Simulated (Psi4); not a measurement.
# BrCl (bromine chloride) at PBE0/def2-TZVPD (sweep point 8)

Aim: the vertical ionisation energy of BrCl (bromine chloride) at PBE0/def2-TZVPD (sweep point 8), from 2 runs. 

The calculation is run with Psi4 1.11.

4 further runs of the same task are left out: 4 set aside as unsound or not needed.

**Experimental background.**

The values below refer to the gaseous diatomic molecule and come from reference works.

Microwave spectroscopy gives an equilibrium bond length r_e of 2.136091 ± 0.000021 Å [4]. Other compiled bond lengths are 2.138 Å [6] and 2.14 Å, the latter resting mainly on molecular spectroscopy [5]. Because r_e refers to the minimum of the potential curve, it can be compared directly with a calculated minimum, without a vibrational correction.

The energy for dissociation into gaseous Br and Cl atoms is listed as 51.5 kcal/mol at 298 K [1]. Compiled bond energies are 51.5 kcal/mol [2] and 52.1 kcal/mol [3]. The formation enthalpy at 298 K, combined with the well-known enthalpies of the atoms, leads to slightly more than 52 kcal/mol, which favours the higher figure at that temperature. A static calculation without spin–orbit coupling should give a larger well depth. Fine structure of the separated atoms, chiefly bromine, lowers the measured energy by about 4 kcal/mol, and zero-point motion lowers it by a further 0.6 kcal/mol or so. Thermal enthalpy at 298 K restores about 0.7 kcal/mol.

The standard enthalpy of formation of the gas is 14.6 kJ/mol [7], also given as 3.50 kcal/mol at 298 K [8]. At 0 K it is 5.28 kcal/mol [9]. The two temperatures involve different reference states, since bromine is liquid at 298 K and crystalline at 0 K.

The electric dipole moment has a magnitude of 0.52 D [10].

The nuclear quadrupole coupling constant eQq/h of ³⁵Cl, from hyperfine structure in the microwave rotational spectrum, is −103.6 MHz [12]; a 1955 compilation gives the same magnitude [11]. This is an early value, and later microwave work puts the magnitude roughly 1 % lower. For ⁷⁹Br the magnitude is 876.8 MHz [11].

Sources

[1] a printed reference work, on bond dissociation energies of gaseous molecules
[2] a printed reference work, on lone pairs, electronegativity and diatomic bond energies
[3] a printed reference work, on bond properties of heteronuclear diatomic molecules
[4] a printed reference work, on nuclear moments and diatomic microwave bond lengths
[5] a printed reference work, on bond energies and bond lengths of simple molecules
[6] a printed reference work, on bond force constants and lengths of diatomic molecules
[7] a printed reference work, on standard thermodynamic properties of inorganic substances
[8] a printed reference work, on thermodynamic properties of gaseous interhalogen compounds
[9] a printed reference work, on thermochemical properties of bromine and cadmium compounds
[10] a printed reference work, on molecular shape, bond polarity and dipole moments
[11] a printed reference work, on nuclear quadrupole coupling in diatomic halides
[12] a printed reference work, on nuclear quadrupole coupling constants and chemical bonding

The runs below aren't set against these values.

## 1. Starting point

BrCl: 2 atoms, total charge 0, spin state singlet. SMILES: `ClBr`. The bond length is the measured one.

Bond lengths: Cl1–Br2 2.136 Å.

## 2. A single-point energy at PBE0/def2-TZVPD (sweep point 8)

brcl.inp

```
memory 1.6 GB

molecule system {
  Cl     0.00000000     0.00000000     0.00000000
  Br     0.00000000     0.00000000     4.03657783
  units au
  symmetry c1
}

set {
  basis def2-TZVPD
  reference rks
  puream true
  scf_type pk
  dft_radial_points 250
  dft_spherical_points 1202
}

energy("pbe0")
```

On the command line:

```sh
$ psi4 brcl.inp brcl.out -n 1
```

brcl.out:

```text
[...]
  Running in c1 symmetry.
[...]
  Nuclear repulsion =  147.402087872042841
[...]
  Multiplicity = 1
[...]
  Nalpha       = 26
  Nbeta        = 26
[...]
    Number of basis functions: 103
[...]
   @RKS iter   1: -3033.61263155028428   -1.27700e+00   1.43307e-02 ADIIS/DIIS
[...]
   @RKS iter   8: -3033.89979051539831   -1.25638e-08   2.61939e-07 DIIS
[...]
    Orbital Energies [Eh]
    ---------------------
    Doubly Occupied:
       1A   -483.313984     2A   -101.751242     3A    -62.712453
       4A    -56.487669     5A    -56.482018     6A    -56.482018
       7A     -9.574595     8A     -8.830460     9A     -7.311381
      10A     -7.299073    11A     -7.299073    12A     -6.645714
      13A     -6.627805    14A     -6.627805    15A     -2.730392
      16A     -2.725318    17A     -2.725318    18A     -2.710802
      19A     -2.710802    20A     -0.921119    21A     -0.769668
      22A     -0.465947    23A     -0.404990    24A     -0.404990
      25A     -0.308640    26A     -0.308640
[...]
  @RKS Final Energy: -3033.89979051539831
   => Energetics <=
    Nuclear Repulsion Energy =            147.4020878720428414
    One-Electron Energy =               -4510.4470497738711856
    Two-Electron Energy =                1418.9821036432783785
    DFT Exchange-Correlation Energy =     -89.8369322568488968
    Empirical Dispersion Energy =           0.0000000000000000
    VV10 Nonlocal Energy =                  0.0000000000000000
    Total Energy =                      -3033.8997905153983083
[...]
 Multipole Moments:
 ------------------------------------------------------------------------------------
     Multipole            Electronic (a.u.)      Nuclear  (a.u.)        Total (a.u.)
 ------------------------------------------------------------------------------------
 L = 1.  Multiply by 2.5417464519 to convert [e a0] to [Debye]
 Dipole X            :          0.0000000            0.0000000            0.0000000
 Dipole Y            :          0.0000000            0.0000000            0.0000000
 Dipole Z            :          4.3504874           -4.1717849            0.1787025
 Magnitude           :                                                    0.1787025
[...]
```

It took 13 s on 1 thread of Intel Xeon 6975P-C (Granite Rapids), shared host; peak memory 0.78 GiB.

## 3. The doublet cation

calc.dat

```
memory 1600 MB

molecule geom {
  1 2
  Cl     0.00000000     0.00000000     0.00000000
  Br     0.00000000     0.00000000     4.03657783
  units bohr
  symmetry c1
}

set reference uks
set puream true
set scf_type pk
set dft_radial_points 250
set dft_spherical_points 1202
set maxiter 150

energy('pbe0/def2-TZVPD')
```

On the command line:

```sh
$ psi4 calc.dat calc.out -n 1
```

calc.out:

```text
[...]
  Running in c1 symmetry.
[...]
  Nuclear repulsion =  147.402087872042841
[...]
  Multiplicity = 2
[...]
  Nalpha       = 26
  Nbeta        = 25
[...]
    Number of basis functions: 103
[...]
   @UKS iter   1: -3033.23835667655794   -9.02724e-01   1.37957e-02 ADIIS/DIIS
[...]
   @UKS iter  10: -3033.49664183358482   -1.42441e-08   4.57524e-07 DIIS
[...]
   @S^2 Observed:                7.543155447E-01
[...]
    Orbital Energies [Eh]
    ---------------------
    Alpha Occupied:
       1A   -483.642842     2A   -102.068487     3A    -63.038577
       4A    -56.812927     5A    -56.812407     6A    -56.806777
       7A     -9.886959     8A     -9.155814     9A     -7.622085
      10A     -7.619563    11A     -7.608397    12A     -6.966822
      13A     -6.963263    14A     -6.947619    15A     -3.055089
      16A     -3.054531    17A     -3.043067    18A     -3.038994
      19A     -3.036251    20A     -1.223048    21A     -1.078562
      22A     -0.755024    23A     -0.713593    24A     -0.685069
      25A     -0.625107    26A     -0.592442
    Alpha Virtual:
[...]
  @UKS Final Energy: -3033.49664183358482
   => Energetics <=
    Nuclear Repulsion Energy =            147.4020878720428414
    One-Electron Energy =               -4494.2032840023848621
    Two-Electron Energy =                1402.8757190142559921
    DFT Exchange-Correlation Energy =     -89.5711647174987604
    Empirical Dispersion Energy =           0.0000000000000000
    VV10 Nonlocal Energy =                  0.0000000000000000
    Total Energy =                      -3033.4966418335848175
[...]
 Multipole Moments:
 ------------------------------------------------------------------------------------
     Multipole            Electronic (a.u.)      Nuclear  (a.u.)        Total (a.u.)
 ------------------------------------------------------------------------------------
 L = 1.  Multiply by 2.5417464519 to convert [e a0] to [Debye]
 Dipole X            :         -0.0000000            0.0000000           -0.0000000
 Dipole Y            :         -0.0000000            0.0000000           -0.0000000
 Dipole Z            :          3.9305477           -4.1717849           -0.2412372
 Magnitude           :                                                    0.2412372
[...]
```

Wall time 21 s (1 thread of Intel Xeon 6975P-C (Granite Rapids), shared host); peak memory 0.78 GiB.

## 4. Summary of results

Level: PBE0/def2-TZVPD (sweep point 8).

| quantity | value |
| --- | --- |
| singlet BrCl: total energy | -3033.89979 Eh |
| singlet BrCl: dipole moment | 0.45 D |
| singlet BrCl: HOMO energy | -8.40 eV |
| singlet BrCl: LUMO energy | -3.42 eV |
| singlet BrCl: HOMO–LUMO gap | 4.98 eV |
| doublet cation: total energy | -3033.49664 Eh |
| doublet cation: HOMO energy (highest over α and β) | -15.87 eV |
| doublet cation: LUMO energy (lowest over α and β) | -13.56 eV |
| doublet cation: ⟨S²⟩ | 0.754 |
| vertical ionisation energy (to the doublet cation) | 10.970 eV |

In words: The vertical ionisation energy comes to 10.97 eV (1058 kJ/mol). The negative HOMO energy of the first species, 8.40 eV, lies 2.57 eV below that difference.
